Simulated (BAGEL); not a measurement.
# PH (SMILES [PH]): UHF/3-21G (density fitting with cc-pvqz-jkfit)

Aim: the energy change on altering one bond length of PH at UHF/3-21G (density fitting with cc-pvqz-jkfit), from 2 runs. 

The calculation is run with BAGEL 1.2.2.

2 further runs of the same task are left out: 2 set aside as unsound or not needed.

**Experimental background.**

The values here are for the free PH radical in the gas phase and its deuterated form PD, all taken from reference works. For the X ³Σ⁻ ground state, an equilibrium P–H bond length of 1.422 Å is tabulated [2]. Rotational analysis of the emission bands of ³¹P²H gives r₀ = 1.429 Å in the same state and 1.461 Å in the excited A ³Π state [3], so the bond lengthens by 0.032 Å on excitation. The r₀ values are effective lengths for the lowest vibrational level and include zero-point motion, which makes them longer than the equilibrium length by roughly 0.01 Å.

The rotational constants B₀, from the electronic emission spectrum, are 8.412 cm⁻¹ (X ³Σ⁻) and 8.025 cm⁻¹ (A ³Π) for ³¹P¹H, and 4.363 and 4.175 cm⁻¹ for the same two states of ³¹P²H [3]. Deuteration nearly halves B₀ because it almost doubles the reduced mass, while the drop from X to A in both isotopologues reflects the longer bond of the excited state. These constants also refer to the lowest vibrational level, and so lie slightly below the equilibrium constants.

The harmonic frequency ωₑ of the ground state is tabulated as 2380 cm⁻¹ [2], but this is an old value, and later measurements give about 2365 cm⁻¹. The electron affinity of the neutral radical is 1.03 eV [1].

Sources

[1] a printed reference work, on molecular dipole moments, polarizabilities and electron affinities
[2] a printed reference work, on ab initio calculations of small molecule properties
[3] a printed reference work, on spectroscopic constants of diatomic molecules

This is context; the session makes no direct comparison.

### Step 1. Starting point

The species is PH (2 atoms), meant as a triplet with charge 0. SMILES: `[PH]`. Geometry: relaxed at PBE0-D4/def2-TZVP.

Bond lengths: P1–H2 1.428 Å.

### Step 2. The energy at UHF/3-21G (density fitting with cc-pvqz-jkfit)

Input file input.json:

```json
{ "bagel": [

{
  "title": "molecule",
  "basis": "3-21g",
  "df_basis": "cc-pvqz-jkfit",
  "angstrom": true,
  "geometry": [
    { "atom": "P", "xyz": [       0.000000,       0.000000,      -0.014610 ] },
    { "atom": "H", "xyz": [       0.000000,       0.000000,       1.413680 ] }
  ]
},

{
  "title": "uhf",
  "nopen": 2
},

{
  "title": "print",
  "file": "orbitals.molden",
  "orbitals": true
}

]}
```

Run with:

```bash
$ BAGEL_NUM_THREADS=1 BAGEL input.json > input.out
```

What it wrote:

```text
* using 1 threads per process

  ===============================================================
  ===============================================================

  *** Geometry ***

  { "atom" : "P", "xyz" : [      0.000000,      0.000000,     -0.027609 ] },
  { "atom" : "H", "xyz" : [      0.000000,      0.000000,      2.671468 ] },

  Number of auxiliary basis functions:      199

  Since a DF basis is specified, we compute 2- and 3-index integrals:
    o Being stored without compression. Storage requirement is 0.000 GB

  Number of basis functions:       15
  Number of electrons      :       16

    * METHOD: MOLECULE                             0.02

  *** Open-shell HF ***

  === Nuclear Repulsion ===
     5.5574555308

      * DIIS with orbital gradients will be used.

  === UHF iteration (3-21g) ===
      0       -339.54251919          0.02062553           0.00
      1       -339.55167718          0.00387908           0.00
      2       -339.55257339          0.00116289           0.00
      3       -339.55280776          0.00020375           0.00
      4       -339.55285123          0.00004795           0.00
      5       -339.55286508          0.00002600           0.00
      6       -339.55287177          0.00001258           0.00
      7       -339.55287335          0.00000316           0.00
      8       -339.55287344          0.00000028           0.00
      9       -339.55287344          0.00000004           0.00
     10       -339.55287344          0.00000001           0.00
    * SCF iteration converged.

    * S^2 (UHF) is 2.0108

    * Permanent dipole moment:
           (    0.000000,    -0.000000,    -0.335293) a.u.

    * METHOD: UHF                                  0.03

    * METHOD: PRINT                                0.00

  ===============================================================
```

Wall time 0.2 s (1 thread of Arm Neoverse V2, shared host).

### Step 3. The distorted shape at the same level

Input file input.json:

```json
{ "bagel" : [

{
  "title" : "molecule",
  "basis" : "3-21g",
  "df_basis" : "cc-pvqz-jkfit",
  "angstrom" : "true",
  "geometry" : [
    { "atom" : "P", "xyz" : [    0.000000,    0.000000,   -0.228820 ] },
    { "atom" : "H", "xyz" : [    0.000000,    0.000000,    1.413680 ] }
  ]
},
{ "title" : "uhf", "nopen" : 2 },
{ "title" : "print", "file" : "orbitals.molden", "orbitals" : "true" }

]}
```

Run with:

```bash
$ BAGEL_NUM_THREADS=1 BAGEL input.json > input.out
```

What it wrote:

```text
* using 1 threads per process

  ===============================================================
  ===============================================================

  *** Geometry ***

  { "atom" : "P", "xyz" : [      0.000000,      0.000000,     -0.432407 ] },
  { "atom" : "H", "xyz" : [      0.000000,      0.000000,      2.671468 ] },

  Number of auxiliary basis functions:      199

  Since a DF basis is specified, we compute 2- and 3-index integrals:
    o Being stored without compression. Storage requirement is 0.000 GB

  Number of basis functions:       15
  Number of electrons      :       16

    * METHOD: MOLECULE                             0.02

  *** Open-shell HF ***

  === Nuclear Repulsion ===
     4.8326685906

      * DIIS with orbital gradients will be used.

  === UHF iteration (3-21g) ===
      0       -339.53307970          0.01646642           0.00
      1       -339.54100959          0.00403077           0.00
      2       -339.54209817          0.00132065           0.00
      3       -339.54258218          0.00022549           0.00
      4       -339.54276729          0.00009212           0.00
      5       -339.54286943          0.00008026           0.00
      6       -339.54306756          0.00004861           0.00
      7       -339.54308549          0.00002573           0.00
      8       -339.54308913          0.00002005           0.00
      9       -339.54308952          0.00000273           0.00
     10       -339.54308983          0.00000072           0.00
     11       -339.54308984          0.00000008           0.00
     12       -339.54308984          0.00000003           0.00
     13       -339.54308984          0.00000001           0.00
    * SCF iteration converged.

    * S^2 (UHF) is 2.0339

    * Permanent dipole moment:
           (    0.000000,    -0.000000,    -0.179371) a.u.

    * METHOD: UHF                                  0.04

    * METHOD: PRINT                                0.00

  ===============================================================
```

Wall time 0.2 s (1 thread of Arm Neoverse V2, shared host).

### Step 4. What came out

At UHF/3-21G (density fitting with cc-pvqz-jkfit):

```
                                                         quantity          value
                                        first shape: total energy  -339.55287 Eh
                                       first shape: dipole moment         0.85 D
                                                first shape: ⟨S²⟩          2.011
                                    distorted shape: total energy  -339.54309 Eh
                                   distorted shape: dipole moment         0.46 D
                                            distorted shape: ⟨S²⟩          2.034
energy change with the P1–H2 bond stretched from 1.428 to 1.643 Å       0.266 eV
```

**Reading.** With the P1–H2 bond stretched from 1.428 to 1.643 Å the energy rises by 0.27 eV (25.7 kJ/mol). The first shape isn't relaxed at this level, so the change isn't measured from a minimum.
